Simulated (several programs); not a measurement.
# What each method gives for CuI (zincblende)

Measured values to be reproduced:
- band gap: 3.115 eV (direct minimum gap, Gamma8 to Gamma6; 4.2 K; a printed reference work on properties of copper and silver halide semiconductors)
- volume: 27.71 Å³ an atom (from the lattice constants; cubic lattice parameter; 300 K; a printed reference work on properties of copper and silver halide semiconductors)

CuI (zincblende), relaxed with r2SCAN in the unnamed code, was computed with several methods. It is cubic, F-43m (No. 216); conventional cell a = 6.024 Å, 27.33 Å³ an atom. Cu is surrounded by 4 I at 2.61 Å; I is surrounded by 4 Cu at 2.61 Å. No spin polarisation and no zero-point or thermal motion.

```cif
data_structure
_symmetry_space_group_name_H-M 'F-43m'
_symmetry_Int_Tables_number 216
_cell_length_a 6.0241
_cell_length_b 6.0241
_cell_length_c 6.0241
_cell_angle_alpha 90.000
_cell_angle_beta 90.000
_cell_angle_gamma 90.000
_cell_volume 218.61
loop_
_atom_site_label
_atom_site_type_symbol
_atom_site_symmetry_multiplicity
_atom_site_Wyckoff_symbol
_atom_site_fract_x
_atom_site_fract_y
_atom_site_fract_z
_atom_site_occupancy
Cu1 Cu 4 a 0.00000 0.00000 0.00000 1
I1 I 4 d 0.25000 0.25000 0.75000 1
```

Gaps and times are for a single point on this cell; volume and bulk modulus come from each method's own relaxation or energy curve at fixed shape. Times are rough, from shared hosts (Arm Neoverse V1; Arm Neoverse V2), and each method has its own mesh and cell size. A dagger marks a closed or tiny gap in a crystal that DFT finds insulating: a failure of the method or a wrong SCF state. PM6 (MOPAC), PM7 (MOPAC), GFN1-xTB (tblite), GFN2-xTB (tblite) treat a cluster of cells at its zone centre, which samples few k points: where these miss a band edge, the gap comes out too large for that reason alone. Gaps from k meshes are read at a limited set of points (mesh, symmetry points, PBE's band edges), so each method's own least gap may be somewhat smaller. xTB and the PM methods were fitted mostly to molecules, and can miss a solid's gap by electronvolts. Minimal bases can be far off for gaps. Times of the plane-wave ladder aren't listed, since it ran on unlike processors and cards. GLLB-SC's gap includes the derivative discontinuity. d marks a direct gap, i an indirect one (no mark: not told apart), a dash a value that wasn't computed or didn't pass its checks.

```json
{"method": "PBEsol", "kind": "semilocal", "gap (eV)": "–", "own volume (Å³/atom)": "26.19", "bulk modulus (GPa)": "–", "atoms computed": "2", "processor time": "–"}
{"method": "light PBE (260 eV and a coarse mesh)", "kind": "light plane-wave", "gap (eV)": "1.40 d", "own volume (Å³/atom)": "–", "bulk modulus (GPa)": "–", "atoms computed": "2", "processor time": "1.1 s"}
{"method": "PBE/single zeta (GPAW)", "kind": "small basis", "gap (eV)": "0.00†", "own volume (Å³/atom)": "–", "bulk modulus (GPa)": "–", "atoms computed": "2", "processor time": "–"}
{"method": "GFN1-xTB (tblite)", "kind": "tight binding", "gap (eV)": "2.81", "own volume (Å³/atom)": "29.76", "bulk modulus (GPa)": "53", "atoms computed": "cluster", "processor time": "–"}
{"method": "PBE", "kind": "semilocal", "gap (eV)": "1.17 d", "own volume (Å³/atom)": "28.11", "bulk modulus (GPa)": "39", "atoms computed": "2", "processor time": "–"}
{"method": "GFN2-xTB (tblite)", "kind": "tight binding", "gap (eV)": "5.18", "own volume (Å³/atom)": "27.73", "bulk modulus (GPa)": "44", "atoms computed": "cluster", "processor time": "–"}
{"method": "LDA", "kind": "semilocal", "gap (eV)": "0.99 d", "own volume (Å³/atom)": "25.19", "bulk modulus (GPa)": "–", "atoms computed": "2", "processor time": "–"}
{"method": "PBE/SZV (CP2K)", "kind": "small basis", "gap (eV)": "0.87 d", "own volume (Å³/atom)": "–", "bulk modulus (GPa)": "–", "atoms computed": "2", "processor time": "–"}
{"method": "GLLB-SC (GPAW)", "kind": "model potential", "gap (eV)": "2.61", "own volume (Å³/atom)": "–", "bulk modulus (GPa)": "–", "atoms computed": "2", "processor time": "–"}
{"method": "PM7 (MOPAC)", "kind": "semi-empirical", "gap (eV)": "13.31", "own volume (Å³/atom)": "–", "bulk modulus (GPa)": "–", "atoms computed": "cluster", "processor time": "–"}
{"method": "r2SCAN", "kind": "semilocal", "gap (eV)": "1.67 d", "own volume (Å³/atom)": "27.33", "bulk modulus (GPa)": "44", "atoms computed": "2", "processor time": "–"}
{"method": "PBE/DZVP (CP2K)", "kind": "small basis", "gap (eV)": "1.22 d", "own volume (Å³/atom)": "29.16", "bulk modulus (GPa)": "37", "atoms computed": "2", "processor time": "–"}
{"method": "PBE+SOC", "kind": "semilocal", "gap (eV)": "1.01 d", "own volume (Å³/atom)": "–", "bulk modulus (GPa)": "–", "atoms computed": "2", "processor time": "–"}
{"method": "PM6 (MOPAC)", "kind": "semi-empirical", "gap (eV)": "4.33", "own volume (Å³/atom)": "–", "bulk modulus (GPa)": "–", "atoms computed": "cluster", "processor time": "–"}
{"method": "LC-ωPBE", "kind": "hybrid", "gap (eV)": "7.34 d", "own volume (Å³/atom)": "–", "bulk modulus (GPa)": "–", "atoms computed": "2", "processor time": "–"}
{"method": "HSE06", "kind": "hybrid", "gap (eV)": "2.67 d", "own volume (Å³/atom)": "28.45", "bulk modulus (GPa)": "–", "atoms computed": "2", "processor time": "–"}
{"method": "PBE0", "kind": "hybrid", "gap (eV)": "3.33 d", "own volume (Å³/atom)": "–", "bulk modulus (GPa)": "–", "atoms computed": "2", "processor time": "–"}
{"method": "DDH-PBE0", "kind": "hybrid", "gap (eV)": "2.51 d", "own volume (Å³/atom)": "–", "bulk modulus (GPa)": "–", "atoms computed": "2", "processor time": "–"}
{"method": "r2SCANh", "kind": "hybrid", "gap (eV)": "2.47 d", "own volume (Å³/atom)": "–", "bulk modulus (GPa)": "–", "atoms computed": "2", "processor time": "–"}
{"method": "HSE06+SOC", "kind": "hybrid", "gap (eV)": "2.46 d", "own volume (Å³/atom)": "–", "bulk modulus (GPa)": "–", "atoms computed": "2", "processor time": "–"}
```

Against HSE06 (2.67 eV) and with closed or daggered gaps left aside, the nearest gap at the points sampled is that of GLLB-SC (GPAW) (-0.06 eV) and the farthest that of PM7 (MOPAC) (+10.64 eV). HSE06 is only a yardstick of convenience, and nearness to it can be luck.

Volumes against r2SCAN's: PBEsol -4.2 %, GFN1-xTB (tblite) +8.9 %, PBE +2.9 %, GFN2-xTB (tblite) +1.5 %, LDA -7.8 %, PBE/DZVP (CP2K) +6.7 %, HSE06 +4.1 %.

Comparison with experiment:
- Band gap, measured 3.115 eV: light PBE (260 eV and a coarse mesh) -1.71 eV, PBE/single zeta (GPAW) -3.11 eV, GFN1-xTB (tblite) -0.31 eV, PBE -1.94 eV, GFN2-xTB (tblite) +2.07 eV, LDA -2.13 eV, PBE/SZV (CP2K) -2.24 eV, GLLB-SC (GPAW) -0.51 eV, PM7 (MOPAC) +10.19 eV, r2SCAN -1.45 eV, PBE/DZVP (CP2K) -1.90 eV, PBE+SOC -2.10 eV, PM6 (MOPAC) +1.21 eV, LC-ωPBE +4.22 eV, HSE06 -0.45 eV, PBE0 +0.22 eV, DDH-PBE0 -0.61 eV, r2SCANh -0.64 eV, HSE06+SOC -0.66 eV.
- Volume, measured 27.71 Å³ an atom: PBEsol -5.5 %, GFN1-xTB (tblite) +7.4 %, PBE +1.4 %, GFN2-xTB (tblite) +0.1 %, LDA -9.1 %, r2SCAN -1.4 %, PBE/DZVP (CP2K) +5.3 %, HSE06 +2.7 %.
The calculations are for a static lattice; samples hold vibrations, temperature and, in optical gaps, excitons. A measured value is shown where most reports agree with it, and only for the quantities listed.

Only the rows marked +SOC include spin-orbit coupling.
